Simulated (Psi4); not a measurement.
# UCCSD(T)/6-311G(d,p) (sweep point 6) run of HS (SMILES [SH])

Aim: the vertical doublet–quartet gap of HS at UCCSD(T)/6-311G** (sweep point 6), from 2 runs. 

Program for the calculation: Psi4 1.11.

**Experimental background.**

HS is a diatomic radical with a single S–H σ bond and an unpaired electron in a π orbital that is essentially a sulfur 3p lone-pair orbital. All values here are taken from reference works.

The ground-state bond length is 1.341 Å [9], in line with the usual equilibrium distance. The harmonic frequency of the same state is 2697.0 cm⁻¹ [9]; this is an older value, and later measurements run from about the same figure to some 15 cm⁻¹ above it. The bond dissociation energy D₀ is given as 3.53 eV [8], which is low against the usual value of about 3.6 eV. As a D₀, it is smaller than the well depth of a calculated potential curve by the zero-point energy, about 0.17 eV.

The bond is only weakly polar, with a dipole moment of 0.758 D [7].

Removing an electron from the π shell takes 10.4219 ± 0.0004 eV [4]. Adding one fills that shell and gives closed-shell HS⁻; the electron affinity is listed as 2.319 ± 0.01 eV [5] and as 2.314 eV [6], a difference that lies within the uncertainty of the first.

For the gas-phase enthalpy of formation, the values are 143.0 ± 0.8 kJ/mol at 298 K [3], 138.5 ± 8 kJ/mol at 298 K [2] and 145 ± 20 kJ/mol [1]. They span 6.5 kJ/mol and agree within their uncertainties, the first being much the most tightly bounded.

Sources

[1] a printed reference work, on thermochemical and electrochemical data tables
[2] a printed reference work, on heats of formation of free radicals
[3] a printed reference work, on enthalpies of formation of free radicals
[4] a printed reference work, on ionisation energies of gas-phase atoms and small molecules
[5] a printed reference work, on electron affinities from negative-ion charge transfer reactions
[6] a printed reference work, on electron affinities and ionization of atoms and molecules
[7] a printed reference work, on electric dipole moments of small molecules
[8] a printed reference work, on spectroscopic constants of diatomic molecules
[9] a printed reference work, on ab initio calculations of small molecule properties

This is context; the session makes no direct comparison.

## Step 1: Starting point

The species is HS (2 atoms), meant as a doublet with charge 0. SMILES: `[SH]`. The shape is that of a GFN2-xTB optimisation.

Bond lengths: S1–H2 1.330 Å.

## Step 2: The energy at UCCSD(T)/6-311G(d,p) (sweep point 6)

Contents of job.in:

```
memory 1.6 GB

molecule geom {
  0 2
  S      1.07338334    -0.35086545     0.55197010
  H     -1.07338334     0.35086545    -0.55197010
  units au
  symmetry c1
}

set {
  basis           6-311G**
  reference       uhf
  puream          true
  scf_type        pk
  num_frozen_docc 5
  maxiter         150
}

energy_value = energy('ccsd(t)')
print_variables()
```

Launch:

```sh
psi4 -i job.in -o job.out -n 1
```

job.out:

```text
[...]
  Running in c1 symmetry.
[...]
  Nuclear repulsion =    6.364600572385179
[...]
  Multiplicity = 2
[...]
  Nalpha       = 9
  Nbeta        = 8
[...]
    Number of basis functions: 32
[...]
   @UHF iter   1:  -398.07362520172609   -4.26578e-01   7.04415e-03 DIIS/ADIIS
[...]
   @UHF iter  12:  -398.09289258608925   -2.89901e-12   9.60641e-09 DIIS
[...]
   @S^2 Observed:                7.578150643E-01
[...]
    Orbital Energies [Eh]
    ---------------------
    Alpha Occupied:
       1A    -91.990767     2A     -8.992424     3A     -6.689128
       4A     -6.670823     5A     -6.668363     6A     -0.992939
       7A     -0.555887     8A     -0.469290     9A     -0.403524
    Alpha Virtual:
      10A      0.133557    11A      0.246948    12A      0.266934
      13A      0.292795    14A      0.385373    15A      0.711877
      16A      0.888406    17A      0.930223    18A      0.982380
      19A      0.983331    20A      1.163300    21A      1.680330
      22A      1.703534    23A      1.814660    24A      1.824887
      25A      1.857992    26A      2.373025    27A      2.722118
[...]
  @UHF Final Energy:  -398.09289258608925
   => Energetics <=
    Nuclear Repulsion Energy =              6.3646005723851786
    One-Electron Energy =                -562.7314072759944565
    Two-Electron Energy =                 158.2739141175200643
    Total Energy =                       -398.0928925860892491
  UHF NO Occupations:
  HONO-2 :    7  A 1.9997722
  HONO-1 :    8  A 1.9965093
[...]
 Multipole Moments:
 ------------------------------------------------------------------------------------
     Multipole            Electronic (a.u.)      Nuclear  (a.u.)        Total (a.u.)
 ------------------------------------------------------------------------------------
 L = 1.  Multiply by 2.5417464519 to convert [e a0] to [Debye]
 Dipole X            :          0.0000000           -0.0000000            0.0000000
 Dipole Y            :          0.0000000            0.0000000            0.0000000
 Dipole Z            :          0.7857714           -1.2079336           -0.4221622
 Magnitude           :                                                    0.4221622
[...]
      * MP2 total energy                      = -398.204792051547884
[...]
      * CCSD total energy                     = -398.225018783260737
[...]
      * CCSD(T) total energy                     = -398.227703726405821
[...]
```

It took 3.9 s on 1 thread of Intel Xeon Platinum 8488C (Sapphire Rapids), shared host; peak memory 0.19 GiB.

## Step 3: The quartet at the same level

Contents of calc.dat:

```
memory 1600 mb

molecule m {
  0 4
  S      1.07338334    -0.35086545     0.55197010
  H     -1.07338334     0.35086545    -0.55197010
  units bohr
  symmetry c1
}

set globals {
  basis           6-311G**
  reference       uhf
  puream          true
  scf_type        pk
  num_frozen_docc 5
  maxiter         150
}

energy("ccsd(t)")
print_variables()
```

Launch:

```sh
psi4 -n 1 calc.dat calc.out
```

calc.out:

```text
[...]
  Running in c1 symmetry.
[...]
  Nuclear repulsion =    6.364600572385179
[...]
  Multiplicity = 4
[...]
  Nalpha       = 10
  Nbeta        = 7
[...]
    Number of basis functions: 32
[...]
   @UHF iter   1:  -397.87442480225565   -2.27378e-01   6.49045e-03 ADIIS/DIIS
[...]
   @UHF iter  12:  -397.89699245660393   -2.72848e-12   9.19703e-09 DIIS
[...]
   @S^2 Observed:                3.758961031E+00
[...]
    Orbital Energies [Eh]
    ---------------------
    Alpha Occupied:
       1A    -92.077740     2A     -9.079358     3A     -6.770485
       4A     -6.770485     5A     -6.753602     6A     -1.100991
       7A     -0.632814     8A     -0.549258     9A     -0.549258
      10A     -0.155776
    Alpha Virtual:
      11A      0.219199    12A      0.232878    13A      0.232878
      14A      0.323181    15A      0.648124    16A      0.836855
      17A      0.836855    18A      0.859438    19A      0.859438
      20A      1.090956    21A      1.654553    22A      1.654553
      23A      1.761738    24A      1.770939    25A      1.770939
[...]
  @UHF Final Energy:  -397.89699245660393
   => Energetics <=
    Nuclear Repulsion Energy =              6.3646005723851786
    One-Electron Energy =                -561.3968281081627083
    Two-Electron Energy =                 157.1352350791736399
    Total Energy =                       -397.8969924566039253
  UHF NO Occupations:
  HONO-2 :    8  A 1.0000000
  HONO-1 :    9  A 1.0000000
[...]
 Multipole Moments:
 ------------------------------------------------------------------------------------
     Multipole            Electronic (a.u.)      Nuclear  (a.u.)        Total (a.u.)
 ------------------------------------------------------------------------------------
 L = 1.  Multiply by 2.5417464519 to convert [e a0] to [Debye]
 Dipole X            :          0.0000000           -0.0000000            0.0000000
 Dipole Y            :         -0.0000000            0.0000000           -0.0000000
 Dipole Z            :          1.4330591           -1.2079336            0.2251256
 Magnitude           :                                                    0.2251256
[...]
      * MP2 total energy                      = -397.995447744387775
[...]
      * CCSD total energy                     = -398.016596010114483
[...]
      * CCSD(T) total energy                     = -398.018769927063261
[...]
```

Wall time 3.9 s (1 thread of Intel Xeon Platinum 8488C (Sapphire Rapids), shared host); peak memory 0.19 GiB.

## Step 4: Outcome

At UCCSD(T)/6-311G** (sweep point 6), 5 core orbitals frozen:

```
                                                           quantity          value
                                              doublet: total energy  -398.22770 Eh
doublet: HOMO energy (Hartree–Fock orbitals) (highest over α and β)      -10.26 eV
 doublet: LUMO energy (Hartree–Fock orbitals) (lowest over α and β)       -0.12 eV
               doublet: correlation energy (5 core orbitals frozen)     -134.8 mEh
                                            doublet: (T) correction      -2.68 mEh
                         doublet: ⟨S²⟩ of the reference determinant          0.758
                                             doublet: T1 diagnostic          0.011
                                              quartet: total energy  -398.01877 Eh
quartet: HOMO energy (Hartree–Fock orbitals) (highest over α and β)       -4.24 eV
 quartet: LUMO energy (Hartree–Fock orbitals) (lowest over α and β)       -0.85 eV
               quartet: correlation energy (5 core orbitals frozen)     -121.8 mEh
                                            quartet: (T) correction      -2.17 mEh
                         quartet: ⟨S²⟩ of the reference determinant          3.759
                                             quartet: T1 diagnostic          0.017
                   vertical energy of the quartet above the doublet       5.685 eV
```

**Reading.** At this shape the quartet lies 5.69 eV (131 kcal/mol) above the doublet. The triples (doublet) make up 2.0 % of the correlation energy. The triples (quartet) make up 1.8 % of the correlation energy.
